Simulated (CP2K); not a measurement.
# S2O (Disulfur monoxide) at HF/STO-3G, part 2 of 2

CP2K 2026.2.

**3. The distorted shape**

Input file job.inp:

```
&GLOBAL
  PROJECT job
  RUN_TYPE ENERGY
  PRINT_LEVEL MEDIUM
&END

&FORCE_EVAL
  METHOD Quickstep
  &DFT
    BASIS_SET_FILE_NAME ./sto_3g.basis
    POTENTIAL_FILE_NAME POTENTIAL
    &QS
      METHOD GAPW
      EPS_DEFAULT 1.0E-10
    &END
    &MGRID
      CUTOFF 280
      REL_CUTOFF 50
      NGRIDS 4
    &END
    &POISSON
      PERIODIC NONE
      POISSON_SOLVER MULTIPOLE
    &END
    &SCF
      SCF_GUESS ATOMIC
      EPS_SCF 1.0E-06
      MAX_SCF 50
      &OT
        MINIMIZER CG
        PRECONDITIONER FULL_ALL
      &END
      &OUTER_SCF
        EPS_SCF 1.0E-06
        MAX_SCF 5
      &END
    &END
    &XC
      &XC_FUNCTIONAL NONE
      &END
      &HF
        FRACTION 1
        &SCREENING
          EPS_SCHWARZ 1.0E-10
        &END
        &MEMORY
          MAX_MEMORY 1050
        &END
      &END
    &END
    &PRINT
      &MOMENTS
        PERIODIC F
        REFERENCE COM
        MAX_MOMENT 1
      &END
      &MO_CUBES
        NLUMO 3
        NHOMO -1
        WRITE_CUBE F
      &END
      &LOWDIN ON
      &END
      &HIRSHFELD OFF
      &END
    &END
  &END
  &SUBSYS
    &CELL
      ABC 8.5 9.9 8.3
      PERIODIC NONE
    &END
    &COORD
      O      4.888697     6.403632     4.803694
      S      5.004930     4.289368     4.287356
      S      3.495070     3.496368     3.496306
    &END
    &KIND O
      BASIS_SET STO-3G
      POTENTIAL ALL
      LEBEDEV_GRID 194
      RADIAL_GRID 100
    &END
    &KIND S
      BASIS_SET STO-3G
      POTENTIAL ALL
      LEBEDEV_GRID 194
      RADIAL_GRID 100
    &END
  &END
&END
```

Launch:

```
$ OMP_NUM_THREADS=1 cp2k.psmp -i job.inp > job.out 2>&1
```

Standard output:

```text
CP2K| version string:                                       CP2K version 2026.2
 CP2K| Input file name                                                   job.inp

 GLOBAL| Basis set file name                                      ./sto_3g.basis
 GLOBAL| Potential file name                                           POTENTIAL
 GLOBAL| Coordinate file name                                      __STD_INPUT__
 GLOBAL| Method name                                                        CP2K
 GLOBAL| Project name                                                        job
 GLOBAL| Run type                                                         ENERGY
 GLOBAL| FFT library                                                       FFTW3
 GLOBAL| Diagonalization library                                       ScaLAPACK
 GLOBAL| Global print level                                               MEDIUM
 GLOBAL| Total number of message passing processes                             1
 GLOBAL| Number of threads for this process                                    1
 GLOBAL| CPU model name                                                  UNKNOWN

 CELL| Volume [angstrom^3]:                                           698.445000
 CELL| Vector a [angstrom]:       8.500     0.000     0.000   |a| =     8.500000
 CELL| Vector b [angstrom]:       0.000     9.900     0.000   |b| =     9.900000
 CELL| Vector c [angstrom]:       0.000     0.000     8.300   |c| =     8.300000
 CELL| Angle (b,c), alpha [degree]:                                    90.000000
 CELL| Angle (a,c), beta  [degree]:                                    90.000000
 CELL| Angle (a,b), gamma [degree]:                                    90.000000
 CELL| Numerically orthorhombic:                                             YES
 CELL| Periodicity                                                          NONE

 GENERATE|  Preliminary Number of Bonds generated:                             0
 GENERATE|  Achieved consistency in connectivity generation.

 PW_GRID| Information for grid number                                          1
 PW_GRID| Cutoff [a.u.]                                                     32.5
 PW_GRID| spherical cutoff:                                                   NO
 PW_GRID|   Bounds   1              0      49                Points:          50
 PW_GRID|   Bounds   2              0      49                Points:          50
 PW_GRID|   Bounds   3              0      49                Points:          50
 PW_GRID| Volume element (a.u.^3)  0.3771E-01     Volume (a.u.^3)      4713.3405
 PW_GRID| Grid span                                                    HALFSPACE

 DFT| Spin restricted Kohn-Sham (RKS) calculation                            RKS
 DFT| Multiplicity                                                             1
 DFT| Number of spin states                                                    1
 DFT| Charge                                                                   0
 DFT| Self-interaction correction (SIC)                                       NO
 DFT| Cutoffs: density                                              1.000000E-10
 DFT|          gradient                                             1.000000E-10
 DFT|          tau                                                  1.000000E-10
 DFT|          cutoff_smoothing_range                               0.000000E+00
 DFT| XC density smoothing                                                  NONE
 DFT| XC derivatives                                                          PW

 FUNCTIONAL| NO EXCHANGE-CORRELATION FUNCTIONAL USED.

 QS| Method:                                                                GAPW
 QS| Density plane wave grid type                        NON-SPHERICAL FULLSPACE
 QS| Number of grid levels:                                                    4
 QS| Density cutoff [a.u.]:                                                140.0
 QS| Multi grid cutoff [a.u.]: 1) grid level                               140.0
 QS|                           2) grid level                                46.7
 QS|                           3) grid level                                15.6
 QS|                           4) grid level                                 5.2
 QS| Grid level progression factor:                                          3.0
 QS| Relative density cutoff [a.u.]:                                        25.0
 QS| Interaction thresholds: eps_pgf_orb:                                1.0E-05
 QS|                         eps_filter_matrix:                          0.0E+00
 QS|                         eps_core_charge:                            1.0E-12
 QS|                         eps_rho_gspace:                             1.0E-10
 QS|                         eps_rho_rspace:                             1.0E-10
 QS|                         eps_gvg_rspace:                             1.0E-05
 QS|                         eps_ppl:                                    1.0E-02
 QS|                         eps_ppnl:                                   1.0E-07
 QS| GAPW|      One center basis from orbital basis primitives
 QS| GAPW|                   eps_fit:                                    1.0E-04
 QS| GAPW|                   eps_iso:                                    1.0E-12
 QS| GAPW|                   eps_svd:                                    1.0E-08
 QS| GAPW|                   eps_cpc:                                    1.0E-10
 QS| GAPW|   atom-r-grid: quadrature:                                     GC_LOG
 QS| GAPW|      atom-s-grid:  max l :                                          2
 QS| GAPW|      max_l_rho0 :                                                   2

 ATOMIC KIND INFORMATION
[... 165 lines left out ...]
  Decoupling Energy:                                               0.0082136449
[... 8 lines left out ...]
  Decoupling Energy:                                               0.0063337325
[... 7 lines left out ...]
  Decoupling Energy:                                               0.0051567156
[... 7 lines left out ...]
  Decoupling Energy:                                               0.0005704629
[... 7 lines left out ...]
  Decoupling Energy:                                               0.0001464006
[... 7 lines left out ...]
  Decoupling Energy:                                               0.0001276638
[... 7 lines left out ...]
  Decoupling Energy:                                               0.0002607909
[... 7 lines left out ...]
  Decoupling Energy:                                               0.0003090734
[... 7 lines left out ...]
  Decoupling Energy:                                               0.0003474425
[... 7 lines left out ...]
  Decoupling Energy:                                               0.0004067910
[... 7 lines left out ...]
  Decoupling Energy:                                               0.0004438083
[... 7 lines left out ...]
  Decoupling Energy:                                               0.0004361627
[... 7 lines left out ...]
  Decoupling Energy:                                               0.0004199439
[... 7 lines left out ...]
  Decoupling Energy:                                               0.0004462485
[... 7 lines left out ...]
  Decoupling Energy:                                               0.0004985154
[... 7 lines left out ...]
  Decoupling Energy:                                               0.0005177613
[... 7 lines left out ...]
  Decoupling Energy:                                               0.0005300540
[... 7 lines left out ...]
  Decoupling Energy:                                               0.0005215625
[... 7 lines left out ...]
  Decoupling Energy:                                               0.0004888499
[... 7 lines left out ...]
  Decoupling Energy:                                               0.0004832783
[... 7 lines left out ...]
  Decoupling Energy:                                               0.0004856495
[... 7 lines left out ...]
  Decoupling Energy:                                               0.0004922058
[... 7 lines left out ...]
  Decoupling Energy:                                               0.0005012029
[... 7 lines left out ...]
  Decoupling Energy:                                               0.0005009698
[... 7 lines left out ...]
  Decoupling Energy:                                               0.0004955139
[... 18 lines left out ...]
  Hartree energy:                                              65.21469870899675
[... 8 lines left out ...]
  outer SCF iter =    1 RMS gradient =   0.27E-03 energy =       -859.9580876956
[... 16 lines left out ...]
  Decoupling Energy:                                               0.0004980944
[... 7 lines left out ...]
  Decoupling Energy:                                               0.0005018861
[... 7 lines left out ...]
  Decoupling Energy:                                               0.0005013371
[... 7 lines left out ...]
  Decoupling Energy:                                               0.0004975659
[... 7 lines left out ...]
  Decoupling Energy:                                               0.0004982606
[... 7 lines left out ...]
  Decoupling Energy:                                               0.0004972291
[... 7 lines left out ...]
  Decoupling Energy:                                               0.0004975100
[... 7 lines left out ...]
  Decoupling Energy:                                               0.0004972423
[... 7 lines left out ...]
  Decoupling Energy:                                               0.0004973506
[... 7 lines left out ...]
  Decoupling Energy:                                               0.0004972638
[... 7 lines left out ...]
  Decoupling Energy:                                               0.0004971707
    22 OT CG       0.12E+01    0.2     0.00000832      -859.9583974902  3.62E-10
  Decoupling Energy:                                               0.0004976438
     - OT LS       0.28E+00    0.1                     -859.9583974502
  Decoupling Energy:                                               0.0004972847
    23 OT CG       0.28E+00    0.2     0.00000198      -859.9583974949 -4.71E-09
  Decoupling Energy:                                               0.0004972615
     - OT LS       0.16E+00    0.1                     -859.9583974949
  Decoupling Energy:                                               0.0004972716
    24 OT CG       0.16E+00    0.2     0.00000117      -859.9583974950 -9.14E-11
  Decoupling Energy:                                               0.0004972713
     - OT LS       0.63E+00    0.1                     -859.9583974951
  Decoupling Energy:                                               0.0004972702
    25 OT CG       0.63E+00    0.2     0.00000094      -859.9583974955 -5.76E-10

  *** SCF run converged in    25 steps ***

  Electronic density on regular grids:        -21.7052018575       18.2947981425
  Core density on regular grids:               40.0000000000        0.0000000000
  Hard and soft densities (Lebedev):          -40.5830202159      -22.2882183707
  Total Rho_soft + Rho1_hard - Rho1_soft      -40.0000037027
  Total charge density (r-space):              -0.0000037027
  Total Rho_soft + Rho0_soft (g-space):        -0.0000039225

  Overlap energy of the core charge distribution:               0.00000015965007
  Self energy of the core charge distribution:               -416.79710448554869
  Core Hamiltonian energy:                                   -450.69691576673966
  Hartree energy:                                              65.21527430405924
  Exchange-correlation energy:                                  0.00000000000000
  Hartree-Fock Exchange energy:                               -58.74478235028025

  GAPW| Exc from hard and soft atomic rho1:                     0.00000000000000
  GAPW| local Eh = 1 center integrals:                          1.06513064332394

  Total energy:                                              -859.95839749553534

  outer SCF iter =    2 RMS gradient =   0.94E-06 energy =       -859.9583974955
  outer SCF loop converged in   2 iterations or  148 steps

 !-----------------------------------------------------------------------------!
                     Mulliken Population Analysis

 #  Atom  Element  Kind  Atomic population                           Net charge
       1     O        1          8.169640                             -0.169640
       2     S        2         15.901909                              0.098091
       3     S        2         15.928451                              0.071549
 # Total charge                             40.000000                 -0.000000

 !-----------------------------------------------------------------------------!

 LOWDIN POPULATION ANALYSIS

 #  Atom  Element  Kind  Atomic population                           Net charge
       1     O        1          8.182757                             -0.182757
       2     S        2         15.886069                              0.113931
       3     S        2         15.931174                              0.068826
 # Total charge                             40.000000                 -0.000000

 ELECTRIC/MAGNETIC MOMENTS
  Reference Point [Bohr]              8.27232969      8.30381772      7.69855956
  Charges
    Electronic=    -40.00000000    Core=    40.00000000    Total=    -0.00000000
  Dipoles are based on the traditional operator.
  Dipole moment [Debye]
    X= -0.4813037E+00 Y= -0.1903612E+01 Z= -0.6913163E+00  Total=      2.0816602

  Eigenvalues of the occupied subspace spin            1
 ---------------------------------------------
     -90.79178990    -90.77175249    -20.14136430     -8.70043639
      -8.68380154     -6.33222873     -6.33007470     -6.32632903
      -6.31543106     -6.31371256     -6.30876037     -1.05814553
      -0.99779180     -0.69805516     -0.40363656     -0.39936036
      -0.34782592     -0.30884230     -0.29940627     -0.23065511
 Fermi Energy [eV] :   -6.276445

  Using OT eigensolver for additional unoccupied orbitals spin            1
  Lowest Eigenvalues of the unoccupied subspace spin            1
 -----------------------------------------------------
 OT| Eigensolver reached convergence in 1 iterations
       0.09396708      0.34346925      0.42271139

 HOMO - LUMO gap [eV] :    8.833419

 ENERGY| Total FORCE_EVAL ( QS ) energy [hartree]           -859.958397495535337

 MEMORY| Estimated peak process memory [MiB]                                 416

 -------------------------------------------------------------------------------
 ----                             MULTIGRID INFO                            ----
 -------------------------------------------------------------------------------
 count for grid        1:           2174          cutoff [a.u.]          140.00
 count for grid        2:            218          cutoff [a.u.]           46.67
 count for grid        3:             77          cutoff [a.u.]           15.56
 count for grid        4:              0          cutoff [a.u.]            5.19
 total gridlevel count  :           2469

 -------------------------------------------------------------------------------
 -                                                                             -
 -                                T I M I N G                                  -
 -                                                                             -
 -------------------------------------------------------------------------------
 SUBROUTINE                       CALLS  ASD         SELF TIME        TOTAL TIME
                                MAXIMUM       AVERAGE  MAXIMUM  AVERAGE  MAXIMUM
 CP2K                                 1  1.0    0.013    0.013   23.699   23.699
 qs_energies                          1  2.0    0.000    0.000   23.421   23.421
 scf_env_do_scf                       1  3.0    0.000    0.000   23.280   23.280
 scf_env_do_scf_inner_loop          148  4.0    0.012    0.012   22.661   22.661
 fft_wrap_pw1pw2                   1268  9.0    0.017    0.017   16.456   16.456
 fft_wrap_pw1pw2_140                596 10.0    0.109    0.109   15.372   15.372
 qs_ks_update_qs_env                150  5.0    0.001    0.001   13.393   13.393
 rebuild_ks_matrix                  148  6.0    0.000    0.000   13.387   13.387
 qs_ks_build_kohn_sham_matrix       148  7.0    0.020    0.020   13.387   13.387
 fft3d_s                           1269 11.0    9.822    9.822    9.833    9.833
 qs_rho_update_rho_low              149  5.0    0.002    0.002    9.184    9.184
 calculate_rho_elec                 149  6.0    0.381    0.381    9.165    9.165
 density_rs2pw                      149  7.0    0.007    0.007    8.434    8.434
 pw_gather_s                        819 10.6    5.350    5.350    5.350    5.350
 prepare_gapw_den                   148  8.0    0.002    0.002    5.287    5.287
 -------------------------------------------------------------------------------

 -------------------------------------------------------------------------------
```

Wall time 24 s (1 thread of Arm Neoverse V1, shared host); peak memory 0.41 GiB.

**4. What came out**

This closing draws on all 2 parts.

At HF/STO-3G:

| quantity | value |
| --- | --- |
| first shape: total energy | -860.00413 Eh |
| first shape: dipole moment | 1.39 D |
| first shape: HOMO energy | -6.01 eV |
| first shape: LUMO energy | 3.50 eV |
| first shape: HOMO–LUMO gap | 9.51 eV |
| distorted shape: total energy | -859.95840 Eh |
| distorted shape: dipole moment | 2.08 D |
| distorted shape: HOMO energy | -6.28 eV |
| distorted shape: LUMO energy | 2.56 eV |
| distorted shape: HOMO–LUMO gap | 8.83 eV |
| energy change with the O1–S2 bond stretched from 1.453 to 2.180 Å | 1.244 eV |

With the O1–S2 bond stretched from 1.453 to 2.180 Å the energy rises by 1.24 eV (120 kJ/mol). The first shape isn't relaxed at this level, so the change isn't measured from a minimum. A restricted reference can't describe the breaking bond well at this length. The minimal basis adds a large error of its own.
